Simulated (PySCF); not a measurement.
# B2PLYP/STO-3G run of LiF (SMILES [Li][F])

What is the vertical ionisation energy of LiF at B2PLYP/STO-3G? 

The calculation is run with PySCF 2.14.0.

17 further runs of the same task are left out: 5 that didn't finish, 12 set aside as unsound or not needed.

**What is known from experiment.**

These values describe the gas-phase molecule, not the rock-salt crystal, and are taken from reference works.

Molecular spectroscopy gives a harmonic wavenumber ωe of 910.3 cm⁻¹ and a rotational constant Be of 1.345 cm⁻¹ for the X ¹Σ⁺ ground state [9]. Both fit the common isotopologue ⁷Li¹⁹F; with ⁶Li the first would be about 6% higher and the second about 12% higher. The counterpart of ωe is a computed harmonic wavenumber, not an anharmonic fundamental.

For the structure, one compilation gives an equilibrium distance of 1.56 Å [7] and another a bond length of 1.564 Å [8]. The second figure also follows from Be with the masses of ⁷Li and ¹⁹F.

The electric dipole moment is given as 6.3 D [2], 6.33 D [3] and 21.11 × 10⁻³⁰ C m [1]. The last two are the same value in different units, to within rounding.

In thermochemistry, the bond energy is put at 135.8 kcal/mol [4], 138 kcal/mol [6] and 573 kJ/mol [5], the last falling between the other two. These energies refer to separation into neutral atoms, although the molecule is strongly ionic near its equilibrium distance. Their spread of about 2 kcal/mol makes them a coarse test of a calculation.

For the gas-phase reaction Li + HF → LiF + H, the energy change is −0.95 kcal/mol with zero-point energy included and +3.50 kcal/mol without it [10]. The sign changes because the stiff vibration of HF holds much more zero-point energy than that of LiF. A difference of bare electronic energies therefore belongs beside the positive value.

Sources

[1] a printed reference work, on ionic bonding in gas-phase alkali halide molecules
[2] a printed reference work, on supercell quantum mechanical methods for crystal defects
[3] a printed reference work, on bond lengths and dipole moments of small molecules
[4] a printed reference work, on bonding in heteronuclear diatomic molecules
[5] a printed reference work, on melting points, boiling points and bond dissociation energies
[6] a printed reference work, on polar covalence and bond energies of gaseous halides
[7] a printed reference work, on thermodynamic properties and molecular dipole moments tables
[8] a printed reference work, on calculated and experimental geometries of small molecules
[9] a printed reference work, on spectroscopic constants of diatomic molecules
[10] a printed reference work, on ab initio potential surface of lithium-hydrogen fluoride reaction

This is context; the session makes no direct comparison.

**1. The molecule**

LiF has 2 atoms, charge 0, and is taken as a singlet. SMILES: `[Li][F]`. The coordinates come from a PBE0-D4/def2-TZVP relaxation.

Bond lengths: Li1–F2 1.560 Å.

**2. The energy at B2PLYP/STO-3G**

Input file calc.py:

```python
# [Li][F]
from pyscf import gto, dft, mp

mol = gto.M(
    atom=[
    ('Li', (-0.664430, 0.218370, -0.344950)),
    ('F', (0.664430, -0.218370, 0.344950)),
],
    basis='sto-3g',
    verbose=3,
    max_memory=1860,
)

mf = dft.RKS(mol)
mf.xc = '0.53*HF + 0.47*B88, 0.73*LYP'
mf.grids.level = 5
mf.conv_tol = 1e-10
mf.kernel()
if not mf.converged:
    mf = mf.newton().run(mf.mo_coeff, mf.mo_occ)

pt = mp.MP2(mf, frozen=1).run()
etot = mf.e_tot + 0.27 * pt.e_corr
print('PT2 part  %.8f' % (0.27 * pt.e_corr))
print(f'total energy: {etot:.8f} hartree')
```

Launch:

```
$ OMP_NUM_THREADS=1 python calc.py
```

The log of the run:

```text
converged SCF energy = -105.673211492958
E(RMP2) = -105.772094835694  E_corr = -0.0988833427358111
E(SCS-RMP2) = -105.768289356278  E_corr = -0.0950778633204089
PT2 part  -0.02669850
total energy: -105.69991000 hartree
```

Run time: 2.2 s. Hardware: 1 thread of Intel Xeon Platinum 8259CL at 2.50GHz (Skylake/Cascade Lake), shared host; peak memory 0.15 GiB.

**3. The doublet cation**

Input file calc.py:

```python
from pyscf import gto, dft, mp

mol = gto.M(
    atom='''
Li    -1.255591     0.412659    -0.651861
F      1.255591    -0.412659     0.651861
''',
    spin=1,
    verbose=3,
    charge=1,
    max_memory=1860,
    basis='sto-3g',
    unit='bohr',
)

mf = dft.UKS(mol, xc='0.53*HF + 0.47*B88, 0.73*LYP')
mf.grids.level = 5
mf.conv_tol = 1e-10
mf.kernel()
if not mf.converged:
    mf = mf.newton().run(mf.mo_coeff, mf.mo_occ)

pt = mp.MP2(mf, frozen=1).run()
etot = mf.e_tot + 0.27 * pt.e_corr
print('PT2 part  %.8f' % (0.27 * pt.e_corr))
print('E(%s) = %.9f' % ('B2PLYP', etot))
```

Launch:

```
$ OMP_NUM_THREADS=1 python calc.py
```

The log of the run:

```text
converged SCF energy = -105.402408171037  <S^2> = 0.75080472  2S+1 = 2.0008046
E(UMP2) = -105.40968994462  E_corr = -0.00728177358318043
E(SCS-UMP2) = -105.41000919885  E_corr = -0.00760102781233913
PT2 part  -0.00196608
E(B2PLYP) = -105.404374250
```

Wall time 2.5 s (1 thread of Intel Xeon Platinum 8259CL at 2.50GHz (Skylake/Cascade Lake), shared host); peak memory 0.15 GiB.

**4. Results**

Level: B2PLYP/STO-3G, 1 core orbital frozen.

| quantity | value |
| --- | --- |
| singlet LiF: total energy | -105.69991 Eh |
| singlet LiF: dipole moment (SCF part) | 2.99 D |
| singlet LiF: HOMO energy (SCF part's orbitals) | -6.91 eV |
| singlet LiF: LUMO energy (SCF part's orbitals) | 0.58 eV |
| singlet LiF: HOMO–LUMO gap (SCF part's orbitals) | 7.49 eV |
| doublet cation: total energy | -105.40437 Eh |
| doublet cation: HOMO energy (SCF part's orbitals) (highest over α and β) | -20.00 eV |
| doublet cation: LUMO energy (SCF part's orbitals) (lowest over α and β) | -8.91 eV |
| doublet cation: ⟨S²⟩ | 0.751 |
| vertical ionisation energy (to the doublet cation) | 8.042 eV |

What this shows: Removing an electron at fixed nuclei costs 8.04 eV (185 kcal/mol). The negative HOMO energy of the first species, 6.91 eV, lies 1.13 eV below that difference. In a minimal basis such a difference can be off by several eV, whatever the method.
